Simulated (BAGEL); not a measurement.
# BCl3 (boron trichloride): HF/pcseg-1 (DCG, density fitting with svp-jkfit, Cartesian functions)

Aim: the energy difference between two shapes of BCl3 (boron trichloride) at HF/pcseg-1 (DCG, density fitting with svp-jkfit, Cartesian functions), from 2 runs. 

The calculation is run with BAGEL 1.2.2.

1 further run of the same task is left out (it didn't finish).

**What is known from experiment.**

Boron trichloride is a planar, trigonal molecule (D₃h) in which three equal B–Cl σ bonds are supplemented by π donation from chlorine into the otherwise empty boron p orbital.

The bond length from gas electron diffraction is 1.742 Å [6]. An older compiled value, 1.72 ± 0.01 Å [5], is short against the modern distance of about 1.74 Å, and the diffraction value is to be preferred. Being averaged over vibration, the latter exceeds the equilibrium distance by some thousandths of an ångström, which matters at the precision quoted.

The π system and the chlorine lone pairs appear in compiled ultraviolet photoelectron data for the gas. The first ionisation, from the in-plane lone-pair orbital 1a₂′, has an adiabatic energy of 11.64 ± 0.02 eV and a vertical energy of 11.73 ± 0.01 eV [4]. For the band assigned to 1e″, the out-of-plane lone pairs, the corresponding energies are 12.19 ± 0.04 and 12.39 ± 0.02 eV [4]; this assignment is disputed, and another study gives the band to the in-plane orbital 3e′. The π-bonding orbital 1a₂″ follows at 14.22 ± 0.02 eV adiabatic and 14.42 ± 0.01 eV vertical [4]. The vertical energies are the ones to set beside a calculation that keeps the cation at the neutral geometry; the adiabatic ones call for a relaxed cation.

The strength of the bonds is reflected in the enthalpy of formation of the gas from the elements, compiled as −96.5 kcal/mol at 298 K [1, 2]. The value of −403.76 kJ/mol in another reference work [3] is the same figure in other units, so the three entries are best counted as one.

Sources

[1] a printed reference work, on thermochemical data for barium, beryllium, bismuth, boron compounds
[2] a printed reference work, on standard thermodynamic properties of inorganic and organic compounds
[3] a printed reference work, on standard thermodynamic data of inorganic and organic substances
[4] a printed reference work, on ultraviolet photoelectron ionization energies of small molecules
[5] a printed reference work, on bond lengths and angles of inorganic molecules
[6] a printed reference work, on gas-phase structures of small inorganic molecules

The runs below aren't set against these values.

## (1) The system as given

The species is BCl3 (4 atoms), meant as a singlet with charge 0. SMILES: `ClB(Cl)Cl`. The coordinates come from a GFN2-xTB relaxation.

Bond lengths: B1–Cl2 1.722 Å, B1–Cl3 1.723 Å, B1–Cl4 1.724 Å. Angles: Cl2–B1–Cl3 120.0°, Cl2–B1–Cl4 120.0°, Cl3–B1–Cl4 120.0°.

## (2) A single-point energy at HF/pcseg-1 (DCG, density fitting with svp-jkfit, Cartesian functions)

input.json

```json
{ "bagel" : [

{
  "title" : "molecule",
  "basis" : "pcseg-1.json",
  "df_basis" : "svp-jkfit",
  "angstrom" : true,
  "cartesian" : true,
  "finite_nucleus" : true,
  "geometry" : [
    { "atom" : "B", "xyz" : [       0.000530,       0.000400,       0.004030 ] },
    { "atom" : "Cl", "xyz" : [       1.722160,      -0.027500,       0.011870 ] },
    { "atom" : "Cl", "xyz" : [      -0.837250,       1.505610,      -0.018540 ] },
    { "atom" : "Cl", "xyz" : [      -0.885440,      -1.478510,       0.002640 ] }
  ]
},

{
  "title" : "hf"
},

{
  "title" : "dhf",
  "gaunt" : true,
  "breit" : false,
  "maxiter" : 100
}

]}
```

The basis set pcseg-1 is read from a file made from the Basis Set Exchange's data (not shown).

Launch:

```
$ BAGEL_NUM_THREADS=1 BAGEL input.json > input.out
```

Log:

```text
* using 1 threads per process

  ===============================================================
  ===============================================================

  Cartesian basis functions are used
  *** Geometry ***

  { "atom" : "B", "xyz" : [      0.001002,      0.000756,      0.007616 ] },
  { "atom" : "Cl", "xyz" : [      3.254411,     -0.051967,      0.022431 ] },
  { "atom" : "Cl", "xyz" : [     -1.582173,      2.845191,     -0.035036 ] },
  { "atom" : "Cl", "xyz" : [     -1.673239,     -2.793979,      0.004989 ] },

  Number of auxiliary basis functions:      554

  Since a DF basis is specified, we compute 2- and 3-index integrals:
    o Being stored without compression. Storage requirement is 0.023 GB

  Number of basis functions:       72
  Number of electrons      :       56

    * METHOD: MOLECULE                             0.24

  *** RHF ***

  === Nuclear Repulsion ===
   232.0686769890

      * DIIS with orbital gradients will be used.

  === RHF iteration (pcseg-1.json) ===
      0      -1382.36537936          0.09043879           0.08
      1      -1400.53937535          0.04768340           0.08
      2      -1403.16001671          0.00659282           0.08
      3      -1403.19538717          0.00312391           0.08
      4      -1403.20133515          0.00068875           0.08
      5      -1403.20204404          0.00019411           0.08
      6      -1403.20209983          0.00002562           0.08
      7      -1403.20210067          0.00000310           0.08
      8      -1403.20210068          0.00000075           0.08
      9      -1403.20210068          0.00000024           0.08
     10      -1403.20210068          0.00000004           0.08
     11      -1403.20210068          0.00000001           0.08
     12      -1403.20210068          0.00000000           0.08
    * SCF iteration converged.

    * Permanent dipole moment:
           (   -0.003753,    -0.002514,    -0.004682) a.u.

    * METHOD: HF                                   1.08

  *** Geometry (Relativistic) ***

  *** Dirac HF ***

  === Nuclear Repulsion ===
   232.0686769890

      * DIIS with orbital gradients will be used.

  === Dirac RHF iteration (pcseg-1.json, RKB) ===
imaginary part of energy is nonzero!! Perhaps Fock is not Hermite for some reasons 1.272810748e-10
      0      -1407.18852865          0.00043275          14.61
imaginary part of energy is nonzero!! Perhaps Fock is not Hermite for some reasons 1.708465975e-10
      1      -1407.18853475          0.00001456          14.78
imaginary part of energy is nonzero!! Perhaps Fock is not Hermite for some reasons -1.027984329e-10
      2      -1407.18854196          0.00000701          15.26
imaginary part of energy is nonzero!! Perhaps Fock is not Hermite for some reasons 9.225013077e-11
      3      -1407.18854333          0.00000248          15.14
imaginary part of energy is nonzero!! Perhaps Fock is not Hermite for some reasons -1.783412974e-10
      4      -1407.18854374          0.00000070          15.15
imaginary part of energy is nonzero!! Perhaps Fock is not Hermite for some reasons 2.372965531e-11
      5      -1407.18854378          0.00000018          15.16
imaginary part of energy is nonzero!! Perhaps Fock is not Hermite for some reasons -3.668494257e-10
      6      -1407.18854378          0.00000003          15.25
imaginary part of energy is nonzero!! Perhaps Fock is not Hermite for some reasons -1.269722738e-10
      7      -1407.18854378          0.00000001          15.10
    * SCF iteration converged.

    * Permanent dipole moment: Dirac Hartree-Fock
           (   -0.003746,    -0.002509,    -0.004628) a.u.

    * METHOD: DHF                                137.13

  ===============================================================
```

Run time: 2.3 min. Hardware: 1 thread of Arm Neoverse V1, shared host; peak memory 1.9 GiB.

## (3) The distorted shape at the same level

input.json

```json
{ "bagel" : [

{
  "title" : "molecule",
  "basis" : "pcseg-1.json",
  "df_basis" : "svp-jkfit",
  "angstrom" : "true",
  "cartesian" : "true",
  "finite_nucleus" : "true",
  "geometry" : [
    { "atom" : "B", "xyz" : [    0.011739,   -0.057331,    0.006753 ] },
    { "atom" : "Cl", "xyz" : [    1.719489,   -0.058843,   -0.034937 ] },
    { "atom" : "Cl", "xyz" : [   -0.883887,    1.465465,   -0.078656 ] },
    { "atom" : "Cl", "xyz" : [   -0.876247,   -1.504292,    0.022529 ] }
  ]
},
{ "title" : "hf" },
{ "title" : "dhf", "gaunt" : "true", "breit" : "false", "maxiter" : 100 }

]}
```

The basis set pcseg-1 is read from a file made from the Basis Set Exchange's data (not shown).

Launch:

```
$ BAGEL_NUM_THREADS=1 BAGEL input.json > input.out
```

Log:

```text
* using 1 threads per process

  ===============================================================
  ===============================================================

  Cartesian basis functions are used
  *** Geometry ***

  { "atom" : "B", "xyz" : [      0.022183,     -0.108340,      0.012761 ] },
  { "atom" : "Cl", "xyz" : [      3.249363,     -0.111197,     -0.066021 ] },
  { "atom" : "Cl", "xyz" : [     -1.670304,      2.769327,     -0.148638 ] },
  { "atom" : "Cl", "xyz" : [     -1.655867,     -2.842700,      0.042574 ] },

  Number of auxiliary basis functions:      554

  Since a DF basis is specified, we compute 2- and 3-index integrals:
    o Being stored without compression. Storage requirement is 0.023 GB

  Number of basis functions:       72
  Number of electrons      :       56

    * METHOD: MOLECULE                             0.24

  *** RHF ***

  === Nuclear Repulsion ===
   231.8744251834

      * DIIS with orbital gradients will be used.

  === RHF iteration (pcseg-1.json) ===
      0      -1382.37254596          0.09033140           0.09
      1      -1400.53803801          0.04768404           0.08
      2      -1403.15934234          0.00647095           0.08
      3      -1403.19412798          0.00305985           0.08
      4      -1403.19987211          0.00069265           0.08
      5      -1403.20058207          0.00019630           0.08
      6      -1403.20063881          0.00003018           0.08
      7      -1403.20063990          0.00000800           0.08
      8      -1403.20063997          0.00000147           0.08
      9      -1403.20063997          0.00000040           0.08
     10      -1403.20063997          0.00000016           0.08
     11      -1403.20063997          0.00000004           0.08
     12      -1403.20063997          0.00000001           0.08
     13      -1403.20063997          0.00000000           0.08
    * SCF iteration converged.

    * Permanent dipole moment:
           (   -0.081368,     0.144114,    -0.036310) a.u.

    * METHOD: HF                                   1.16

  *** Geometry (Relativistic) ***

  *** Dirac HF ***

  === Nuclear Repulsion ===
   231.8744251834

      * DIIS with orbital gradients will be used.

  === Dirac RHF iteration (pcseg-1.json, RKB) ===
imaginary part of energy is nonzero!! Perhaps Fock is not Hermite for some reasons -1.258615975e-10
      0      -1407.18706850          0.00043275          14.68
imaginary part of energy is nonzero!! Perhaps Fock is not Hermite for some reasons 2.061661973e-11
      1      -1407.18707468          0.00001462          15.04
imaginary part of energy is nonzero!! Perhaps Fock is not Hermite for some reasons 3.411335214e-11
      2      -1407.18708194          0.00000706          15.06
imaginary part of energy is nonzero!! Perhaps Fock is not Hermite for some reasons -6.353622512e-11
      3      -1407.18708332          0.00000249          15.06
imaginary part of energy is nonzero!! Perhaps Fock is not Hermite for some reasons -4.608112761e-12
      4      -1407.18708374          0.00000071          15.04
imaginary part of energy is nonzero!! Perhaps Fock is not Hermite for some reasons 3.684578139e-11
      5      -1407.18708378          0.00000018          15.11
imaginary part of energy is nonzero!! Perhaps Fock is not Hermite for some reasons 1.003621055e-10
      6      -1407.18708378          0.00000003          15.05
imaginary part of energy is nonzero!! Perhaps Fock is not Hermite for some reasons 1.013770183e-10
      7      -1407.18708378          0.00000001          15.01
    * SCF iteration converged.

    * Permanent dipole moment: Dirac Hartree-Fock
           (   -0.081164,     0.143866,    -0.035940) a.u.

    * METHOD: DHF                                136.74

  ===============================================================
```

Run time: 2.3 min. Hardware: 1 thread of Arm Neoverse V1, shared host; peak memory 1.9 GiB.

## (4) Outcome

Level: HF/pcseg-1 (DCG, density fitting with svp-jkfit, Cartesian functions).

| quantity | value |
| --- | --- |
| first shape: total energy | -1407.18854 Eh |
| first shape: dipole moment | 0.02 D |
| distorted shape: total energy | -1407.18708 Eh |
| distorted shape: dipole moment | 0.43 D |
| energy change with the atoms displaced | 0.040 eV |

In words: With the atoms displaced the energy rises by 0.04 eV (3.8 kJ/mol). The first shape isn't relaxed at this level, so the change isn't measured from a minimum.
